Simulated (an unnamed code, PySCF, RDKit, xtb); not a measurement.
**Solving CH3I, step by step**

Given the formula CH3I and nothing else, which arrangement of the atoms is the most stable in the gas at 298.15 K, and what are its properties?

The funnel: GFN2-xTB relaxations, single points with a density functional, relaxations at r2SCAN-D4/def2-SVP, harmonic vibrations, and a last energy at a higher level. All values are calculated.

3 further runs of the same task are left out: 3 set aside as unsound or not needed.

## 1. Drawing up candidates

A program enumerates the bonding patterns with one Lewis structure each (two rings at most, one unusual centre or charged pair), with their diastereomers. O–O, O–halogen and N–halogen bonds and N–N–N chains are not drawn. That gives 1 candidate.

```
label  SMILES     spin
 c810      CI  singlet
```

Candidates are built by distance geometry, with a force field where one applies, in up to four conformers (letters a to d). 10 starts with atoms placed at random are added, to find patterns that the rules miss.

## 2. Search with GFN2-xTB

All 11 starts are relaxed the same way. One of them, c938 (atoms placed at random), in full:

The input, start.xyz:

```xyz
5
c938
C      0.695230     0.568130     1.511690
I     -0.527920    -0.305500     0.006270
H     -0.552180     1.405220     0.988980
H     -0.695870     1.021530    -1.542310
H     -0.929300    -1.482130    -0.752590
```

Run with:

```console
xtb start.xyz --gfn 2 --opt
```

Log, cut to the lines that bear on the results:

```text
* xtb version 6.7.1
[...]
          :  # basis functions                  17          :
[...]
          :  # electrons                        14          :
[...]
          :  Hamiltonian                  GFN2-xTB          :
[...]
          :  net charge                          0          :
          :  unpaired electrons                  0          :
[...]
   *** convergence criteria satisfied after 18 iterations ***
[...]
   *** GEOMETRY OPTIMIZATION CONVERGED AFTER 24 ITERATIONS ***
[...]
   *** convergence criteria satisfied after 3 iterations ***
[...]
         ::                     SUMMARY                     ::
         :::::::::::::::::::::::::::::::::::::::::::::::::::::
         :: total energy              -7.220678739499 Eh    ::
         :: gradient norm              0.000654409300 Eh/a0 ::
         :: HOMO-LUMO gap              1.760911152816 eV    ::
         ::.................................................::
         :: SCC energy                -7.264184004076 Eh    ::
         :: -> isotropic ES            0.004088166096 Eh    ::
         :: -> anisotropic ES          0.000956187191 Eh    ::
         :: -> anisotropic XC          0.004105137119 Eh    ::
         :: -> dispersion             -0.002102431449 Eh    ::
         :: repulsion energy           0.043505264576 Eh    ::
         :: add. restraining           0.000000000000 Eh    ::
         :: total charge               0.000000000000 e     ::
         :::::::::::::::::::::::::::::::::::::::::::::::::::::
[...]
         7        2.0000           -0.3457645              -9.4087 (HOMO)
         8                         -0.2810522              -7.6478 (LUMO)
[...]
          | TOTAL ENERGY               -7.220678739499 Eh   |
          | GRADIENT NORM               0.000654409300 Eh/α |
          | HOMO-LUMO GAP               1.760911152816 eV   |
           -------------------------------------------------
[...]
```

## 3. Distinct minima at GFN2-xTB

11 of the 11 relaxations converged; 6 ended on a minimum already found. 5 distinct structures remain:

```
label             start  SMILES after     spin  energy (kcal/mol)        note
c810a  drawn and random            CI  singlet                0.0            
 c299            random   [CH2][IH] ‡  singlet               78.9            
 c018            random   [CH2][IH] ‡  singlet               81.8            
 c070            random       I.[CH2]  singlet              112.2  fell apart
 c641            random   [CH][IH2] ‡  singlet              158.6
```

‡ marks the bonded skeleton alone, with all bonds drawn single: no Lewis structure was assigned that passes a check against the bond lengths.

## 4. Screening with a density functional

A choice of the minima (the low ones first, few conformers of a pattern, up to a cap) and the lowest that fell apart get a single point at r2SCAN-D4/def2-SVP on the tight-binding geometry, and one at HF/STO-3G for comparison. The lowest singlets are also tried as triplets at the same geometry (label ending in t). The first, c810a:

The input, input.yaml:

```yaml
crystal:
  periodic: [false, false, false]
  atoms:
    - symbol: C
      position_ang: [-0.090634, -0.480441, -0.494911]
    - symbol: I
      position_ang: [-0.272533, 0.906823, 1.128289]
    - symbol: H
      position_ang: [-1.064145, -0.592110, -0.955102]
    - symbol: H
      position_ang: [0.254474, -1.425457, -0.095130]
    - symbol: H
      position_ang: [0.623880, -0.080508, -1.203028]
basis:
  gaussian:
    orbitals: def2-SVP
hamiltonian:
  xc: {name: r2SCAN}
  dispersion: d4
scf:
  lower_state_search: "off"
```

Run with:

```console
dft run input.yaml --threads 1 --pin off --max-ram 2610MiB --events-out events.jsonl --progress --plain --runs-dir runs
```

Log, cut to the lines that bear on the results:

```text
Warning: RAYON_NUM_THREADS=1 ignored (pool sized by the plan → 1); use --threads N
Functional definition: r2SCAN
  name "r2SCAN"
[...]
648 factors; their error is unknown
[...]
mean field -9188.28534863 eV, -337.6632585185 hartree, gradient 2.2e-6 eV, S^2 0.000000; 0 other end points of the search recorded, 0 dependent functions left out
reference -9188.28535525 eV, -337.6632587620 hartree; 17, 17 occupied and 38, 38 virtual orbitals, 648 factors
Total energy: -9188.29901443 eV, -337.6637607274 hartree
Checks for a lower state left out: stability, starts, cluster_reference, orbital_swaps, neighbouring_geometries, increment
```

Wall time 1.3 s (1 thread of Arm Neoverse V1, shared host).

Relative energies in kcal/mol, each column from its lowest structure that stays in one piece:

```
 label       SMILES     spin  GFN2-xTB  HF/STO-3G  r2SCAN-D4/def2-SVP
 c810a           CI  singlet       0.0        0.0                 0.0
  c018  [CH2][IH] ‡  singlet      81.8      152.4                89.2
  c299  [CH2][IH] ‡  singlet      78.9      143.3                96.9
c810at           CI  triplet         –          –               104.2
  c070      I.[CH2]  singlet     112.2      134.4               121.3
 c018t  [CH2][IH] ‡  triplet         –          –               130.7
  c641  [CH][IH2] ‡  singlet     158.6      352.1               197.8
```

‡ marks the bonded skeleton alone, with all bonds drawn single: no Lewis structure was assigned that passes a check against the bond lengths.

## 5. Third filter: density-functional geometries

3 candidates are relaxed at r2SCAN-D4/def2-SVP (chosen among the lowest in one piece); 1 did not finish. The first, c810a:

The input, run.py:

```python
from pyscf import gto, dft
from pyscf.geomopt.geometric_solver import kernel as optimise

mol = gto.M(
    atom='''
C   -0.090634  -0.480441  -0.494911
I   -0.272533   0.906823   1.128289
H   -1.064145  -0.592110  -0.955102
H    0.254474  -1.425457  -0.095130
H    0.623880  -0.080508  -1.203028
''',
    max_memory=1860,
    verbose=3,
    basis='def2-svp',
    charge=0,
    ecp={'I': 'def2-svp'},
)

ks = dft.RKS(mol)
ks.xc = 'r2scan'
ks = ks.density_fit(auxbasis='def2-universal-jkfit')
ks.max_cycle = 100
ks.grids.level = 4
ks.disp = 'd4'
ks.conv_tol = 1e-10
converged, mol_eq = optimise(ks, maxsteps=100, convergence_set='GAU_TIGHT')
print('converged:', converged)
print(mol_eq.tostring())

ks.reset(mol_eq)
mol = mol_eq
ks.kernel()
if not ks.converged:
    ks = ks.newton().run(ks.mo_coeff, ks.mo_occ)
etot = ks.e_tot
print('E(%s) = %.9f' % ('R2SCAN', etot))
```

Run with:

```console
OMP_NUM_THREADS=1 python run.py
```

Log:

```text
#|     Arguments passed to driver run_optimizer():      |#
convergence_set           GAU_TIGHT
maxiter                   100
----------------------------------------------------------
Custom engine selected.
Bonds will be generated from interatomic distances less than 1.20 times sum of covalent radii
15 internal coordinates being used (instead of 15 Cartesians)
Internal coordinate system (atoms numbered from 1):
Distance 1-2
Distance 1-3
Distance 1-4
Distance 1-5
Angle 2-1-3
Angle 2-1-4
Angle 2-1-5
Angle 3-1-4
Angle 3-1-5
Angle 4-1-5
Translation-X 1-5
Translation-Y 1-5
Translation-Z 1-5
Rotation-A 1-5
Rotation-B 1-5
Rotation-C 1-5
> ===== Optimization Info: ====
> Job type: Energy minimization
> Maximum number of optimization cycles: 100
> Initial / maximum trust radius (Angstrom): 0.100 / 0.300
> Convergence Criteria:
> Will converge when all 5 criteria are reached:
>  |Delta-E| < 1.00e-06
>  RMS-Grad  < 1.00e-05
>  Max-Grad  < 1.50e-05
>  RMS-Disp  < 4.00e-05
>  Max-Disp  < 6.00e-05
> === End Optimization Info ===

Geometry optimization cycle 1
Cartesian coordinates (Angstrom)
 Atom        New coordinates             dX        dY        dZ
   C  -0.090634  -0.480441  -0.494911    0.000000  0.000000  0.000000
   I  -0.272533   0.906823   1.128289    0.000000  0.000000  0.000000
   H  -1.064145  -0.592110  -0.955102    0.000000  0.000000  0.000000
   H   0.254474  -1.425457  -0.095130    0.000000  0.000000  0.000000
   H   0.623880  -0.080508  -1.203028    0.000000  0.000000  0.000000

WARN: Mole.unit (angstrom) is changed to Bohr

converged SCF energy = -337.663775935982
--------------- DFRKS_Scanner gradients ---------------
         x                y                z
0 C     0.0002830164    -0.0020595244    -0.0024304177
1 I     0.0002463692    -0.0018816424    -0.0021885236
2 H     0.0085730025     0.0003617925     0.0032959464
3 H    -0.0029305444     0.0076263587    -0.0042018197
4 H    -0.0061671093    -0.0041016914     0.0054750170
----------------------------------------------
cycle 1: E = -337.663775936  dE = -337.664  norm(grad) = 0.016503
Step    0 : Gradient = 7.380e-03/9.210e-03 (rms/max) Energy = -337.6637759360
Hessian Eigenvalues: 5.00000e-02 5.00000e-02 5.00000e-02 ... 3.56844e-01 3.56849e-01 3.56884e-01

Geometry optimization cycle 2
Cartesian coordinates (Angstrom)
 Atom        New coordinates             dX        dY        dZ
   C  -0.090349  -0.482486  -0.497401    0.000285 -0.002045 -0.002490
   I  -0.273425   0.914213   1.136354   -0.000892  0.007390  0.008065
   H  -1.078573  -0.591370  -0.959025   -0.014428  0.000740 -0.003923
   H   0.259165  -1.436709  -0.086502    0.004691 -0.011252  0.008628
   H   0.633973  -0.072446  -1.210673    0.010093  0.008062 -0.007645
converged SCF energy = -337.664163510902
--------------- DFRKS_Scanner gradients ---------------
         x                y                z
0 C    -0.0000698864     0.0005332087     0.0006282501
1 I    -0.0000490803     0.0003623947     0.0004364529
2 H    -0.0002477086    -0.0002853589    -0.0004286167
3 H     0.0001319654    -0.0005269082    -0.0001823891
4 H     0.0002384309    -0.0001346283    -0.0004977030
----------------------------------------------
cycle 2: E = -337.664163511  dE = -0.000387575  norm(grad) = 0.00140912
Step    1 : Displace = 1.265e-02/1.507e-02 (rms/max) Trust = 1.000e-01 (=) Grad = 6.302e-04/8.270e-04 (rms/max) E (change) = -337.6641635109 (-3.876e-04) Quality = 0.952
Hessian Eigenvalues: 4.99858e-02 5.00000e-02 5.00000e-02 ... 3.56847e-01 3.56872e-01 3.74470e-01

Geometry optimization cycle 3
Cartesian coordinates (Angstrom)
 Atom        New coordinates             dX        dY        dZ
   C  -0.090298  -0.482691  -0.497759    0.000051 -0.000204 -0.000358
   I  -0.273117   0.912538   1.133835    0.000307 -0.001675 -0.002520
   H  -1.079116  -0.589830  -0.957390   -0.000543  0.001540  0.001635
   H   0.259084  -1.435382  -0.084460   -0.000080  0.001327  0.002042
   H   0.634048  -0.070802  -1.209214    0.000074  0.001643  0.001459
converged SCF energy = -337.664167206674
--------------- DFRKS_Scanner gradients ---------------
         x                y                z
0 C    -0.0000505510     0.0003839269     0.0004518205
1 I     0.0000356068    -0.0002868899    -0.0003226040
2 H    -0.0001485023    -0.0000326428    -0.0000887125
3 H     0.0000552084    -0.0001631737     0.0000416994
4 H     0.0001118721     0.0000484327    -0.0001250351
----------------------------------------------
cycle 3: E = -337.664167207  dE = -3.69577e-06  norm(grad) = 0.000796643
Step    2 : Displace = 2.145e-03/3.705e-03 (rms/max) Trust = 1.414e-01 (+) Grad = 3.563e-04/5.951e-04 (rms/max) E (change) = -337.6641672067 (-3.696e-06) Quality = 0.772
Hessian Eigenvalues: 4.88340e-02 5.00000e-02 5.00000e-02 ... 3.35027e-01 3.56847e-01 3.56872e-01

[... 8 lines left out ...]
converged SCF energy = -337.664168351854
[... 20 lines left out ...]
converged SCF energy = -337.664168504518
[... 20 lines left out ...]
converged SCF energy = -337.664168555025
[... 20 lines left out ...]
converged SCF energy = -337.664168401417
[... 21 lines left out ...]
converged SCF energy = -337.664168249471
[... 20 lines left out ...]
converged SCF energy = -337.664168372752
[... 20 lines left out ...]
converged SCF energy = -337.664168518316
[... 20 lines left out ...]
converged SCF energy = -337.664168618507
[... 20 lines left out ...]
converged SCF energy = -337.664168669332
[... 20 lines left out ...]
converged SCF energy = -337.66416867762
[... 20 lines left out ...]
converged SCF energy = -337.664168666736
[... 20 lines left out ...]
converged SCF energy = -337.664168657231
[... 10 lines left out ...]
Not rejecting step - energy change meets convergence criteria
[... 10 lines left out ...]
converged SCF energy = -337.664168652122
[... 10 lines left out ...]
Not rejecting step - energy change meets convergence criteria
Hessian Eigenvalues: 3.29736e-03 3.55811e-02 5.00000e-02 ... 3.56847e-01 3.56872e-01 3.72572e-01

Geometry optimization cycle 17
Cartesian coordinates (Angstrom)
 Atom        New coordinates             dX        dY        dZ
   C  -0.091642  -0.466818  -0.482945   -0.000001  0.000005  0.000011
   I  -0.273258   0.937386   1.143470    0.000004  0.000019 -0.000019
   H  -1.080683  -0.574836  -0.941213    0.000003 -0.000009  0.000003
   H   0.257043  -1.417230  -0.064595   -0.000003  0.000003  0.000010
   H   0.632775  -0.058278  -1.195817   -0.000002 -0.000018 -0.000005
converged SCF energy = -337.664168649501
--------------- DFRKS_Scanner gradients ---------------
         x                y                z
0 C     0.0000029410    -0.0000254067    -0.0000296041
1 I    -0.0000007121    -0.0000084694     0.0000042166
2 H    -0.0000004868    -0.0000053985    -0.0000060019
3 H     0.0000012111    -0.0000081678    -0.0000071877
4 H     0.0000010447    -0.0000033948    -0.0000045556
----------------------------------------------
cycle 17: E = -337.66416865  dE = 2.62168e-09  norm(grad) = 4.28857e-05
Step   16 : Displace = 6.497e-06/1.160e-05 (rms/max) Trust = 6.677e-06 (-) Grad = 1.356e-05/2.594e-05 (rms/max) E (change) = -337.6641686495 (+2.622e-09) Quality = -2.087
Not rejecting step - energy change meets convergence criteria
Hessian Eigenvalues: 3.29319e-03 3.01516e-02 5.00000e-02 ... 3.56855e-01 3.57003e-01 3.73780e-01

Geometry optimization cycle 18
Cartesian coordinates (Angstrom)
 Atom        New coordinates             dX        dY        dZ
   C  -0.091643  -0.466815  -0.482938   -0.000001  0.000003  0.000007
   I  -0.273255   0.937400   1.143455    0.000003  0.000014 -0.000014
   H  -1.080681  -0.574842  -0.941210    0.000002 -0.000007  0.000002
   H   0.257041  -1.417228  -0.064587   -0.000002  0.000003  0.000008
   H   0.632774  -0.058291  -1.195821   -0.000002 -0.000013 -0.000003
converged SCF energy = -337.664168647681
--------------- DFRKS_Scanner gradients ---------------
         x                y                z
0 C     0.0000025889    -0.0000232036    -0.0000266460
1 I    -0.0000005227    -0.0000098428     0.0000025592
2 H     0.0000001677    -0.0000058002    -0.0000062602
3 H     0.0000010119    -0.0000079360    -0.0000080462
4 H     0.0000007524    -0.0000040511    -0.0000047346
----------------------------------------------
cycle 18: E = -337.664168648  dE = 1.81916e-09  norm(grad) = 3.99978e-05
Step   17 : Displace = 4.303e-06/7.571e-06 (rms/max) Trust = 4.000e-06 (-) Grad = 1.167e-05/2.224e-05 (rms/max) E (change) = -337.6641686477 (+1.819e-09) Quality = -2.267
Not rejecting step - trust below tmin = 4.000e-06
Hessian Eigenvalues: 3.29513e-03 2.98577e-02 5.00000e-02 ... 3.56855e-01 3.57232e-01 3.88383e-01

Geometry optimization cycle 19
Cartesian coordinates (Angstrom)
 Atom        New coordinates             dX        dY        dZ
   C  -0.091644  -0.466813  -0.482931   -0.000001  0.000003  0.000007
   I  -0.273252   0.937417   1.143440    0.000003  0.000017 -0.000015
   H  -1.080680  -0.574849  -0.941208    0.000001 -0.000007  0.000002
   H   0.257038  -1.417226  -0.064577   -0.000002  0.000002  0.000010
   H   0.632773  -0.058305  -1.195825   -0.000001 -0.000014 -0.000004
converged SCF energy = -337.664168646158
--------------- DFRKS_Scanner gradients ---------------
         x                y                z
0 C     0.0000022618    -0.0000205593    -0.0000236777
1 I    -0.0000004269    -0.0000105738     0.0000017106
2 H    -0.0000003432    -0.0000063567    -0.0000071003
3 H     0.0000012929    -0.0000090187    -0.0000083564
4 H     0.0000012140    -0.0000043235    -0.0000057016
----------------------------------------------
cycle 19: E = -337.664168646  dE = 1.52352e-09  norm(grad) = 3.74139e-05
Step   18 : Displace = 3.890e-06/7.087e-06 (rms/max) Trust = 4.000e-06 (=) Grad = 9.806e-06/1.825e-05 (rms/max) E (change) = -337.6641686462 (+1.524e-09) Quality = -2.089
Not rejecting step - trust below tmin = 4.000e-06
Hessian Eigenvalues: 3.28502e-03 2.46752e-02 5.00000e-02 ... 3.56855e-01 3.57298e-01 4.18094e-01

Geometry optimization cycle 20
Cartesian coordinates (Angstrom)
 Atom        New coordinates             dX        dY        dZ
   C  -0.091645  -0.466810  -0.482923   -0.000001  0.000002  0.000008
   I  -0.273247   0.937438   1.143420    0.000005  0.000021 -0.000020
   H  -1.080678  -0.574858  -0.941204    0.000002 -0.000009  0.000004
   H   0.257035  -1.417222  -0.064564   -0.000003  0.000004  0.000013
   H   0.632770  -0.058324  -1.195830   -0.000002 -0.000018 -0.000005
converged SCF energy = -337.664168644438
--------------- DFRKS_Scanner gradients ---------------
         x                y                z
0 C     0.0000020477    -0.0000184447    -0.0000215965
1 I    -0.0000003265    -0.0000114478     0.0000007825
2 H     0.0000001687    -0.0000067683    -0.0000074288
3 H     0.0000012341    -0.0000091473    -0.0000090225
4 H     0.0000008752    -0.0000050201    -0.0000058562
----------------------------------------------
cycle 20: E = -337.664168644  dE = 1.71997e-09  norm(grad) = 3.56436e-05
Step   19 : Displace = 4.392e-06/7.417e-06 (rms/max) Trust = 4.000e-06 (=) Grad = 8.370e-06/1.530e-05 (rms/max) E (change) = -337.6641686444 (+1.720e-09) Quality = -2.110
Not rejecting step - trust below tmin = 4.000e-06
Hessian Eigenvalues: 3.28147e-03 1.99470e-02 5.00000e-02 ... 3.56856e-01 3.58018e-01 4.21901e-01

Geometry optimization cycle 21
Cartesian coordinates (Angstrom)
 Atom        New coordinates             dX        dY        dZ
   C  -0.091647  -0.466809  -0.482914   -0.000001  0.000002  0.000009
   I  -0.273242   0.937465   1.143396    0.000006  0.000027 -0.000024
   H  -1.080677  -0.574868  -0.941199    0.000001 -0.000010  0.000005
   H   0.257031  -1.417218  -0.064547   -0.000004  0.000004  0.000017
   H   0.632769  -0.058345  -1.195836   -0.000002 -0.000022 -0.000006
converged SCF energy = -337.664168642723
--------------- DFRKS_Scanner gradients ---------------
         x                y                z
0 C     0.0000016843    -0.0000161566    -0.0000185370
1 I    -0.0000001705    -0.0000125932    -0.0000005830
2 H     0.0000004129    -0.0000072350    -0.0000078999
3 H     0.0000011778    -0.0000093189    -0.0000097343
4 H     0.0000008957    -0.0000055214    -0.0000063626
----------------------------------------------
cycle 21: E = -337.664168643  dE = 1.71519e-09  norm(grad) = 3.37065e-05
Step   20 : Displace = 4.292e-06/7.575e-06 (rms/max) Trust = 4.000e-06 (=) Grad = 6.588e-06/1.147e-05 (rms/max) E (change) = -337.6641686427 (+1.715e-09) Quality = -1.951
Hessian Eigenvalues: 3.28147e-03 1.99470e-02 5.00000e-02 ... 3.56856e-01 3.58018e-01 4.21901e-01
Converged! =D

converged: True
C          -0.09164678       -0.46680876       -0.48291408
I          -0.27324169        0.93746492        1.14339589
H          -1.08067688       -0.57486847       -0.94119885
H           0.25703127       -1.41721783       -0.06454689
H           0.63276880       -0.05834509       -1.19583553
converged SCF energy = -337.664168642721
E(R2SCAN) = -337.664168643
```

Energy change by step (eV): 0.0000, -0.0105, -0.0106, -0.0107, -0.0107, -0.0107, -0.0107, -0.0107, -0.0107, -0.0107, -0.0107, -0.0107, -0.0107, -0.0107, -0.0107, -0.0107, -0.0107, -0.0107, -0.0107, -0.0107, -0.0107.

After the run. Bond lengths: C1–I2 2.156 Å, C1–H3 1.095 Å, C1–H4 1.095 Å, C1–H5 1.095 Å. Angles: I2–C1–H3 107.7°, I2–C1–H4 107.7°, I2–C1–H5 107.7°, H3–C1–H4 111.2°, H3–C1–H5 111.2°, H4–C1–H5 111.2°.

## 6. Ranking at r2SCAN-D4/def2-SVP

```
label     spin  r2SCAN-D4/def2-SVP (kcal/mol)  r2SCAN-D4/def2-SVP, relaxed (kcal/mol)
c810a  singlet                            0.0                                     0.0
 c299  singlet                           96.9                                    95.5
```

c810a: Bond lengths: C1–I2 2.156 Å, C1–H3 1.095 Å, C1–H4 1.095 Å, C1–H5 1.095 Å. Angles: I2–C1–H3 107.7°, I2–C1–H4 107.7°, I2–C1–H5 107.7°, H3–C1–H4 111.2°, H3–C1–H5 111.2°, H4–C1–H5 111.2°.

c299: Bond lengths: C1–I2 2.086 Å, C1–H3 1.101 Å, C1–H4 1.101 Å, I2–H5 1.697 Å. Angles: C1–I2–H5 100.9°, I2–C1–H3 103.7°, I2–C1–H4 103.7°, H3–C1–H4 113.2°.

[end of part 1 of 2]
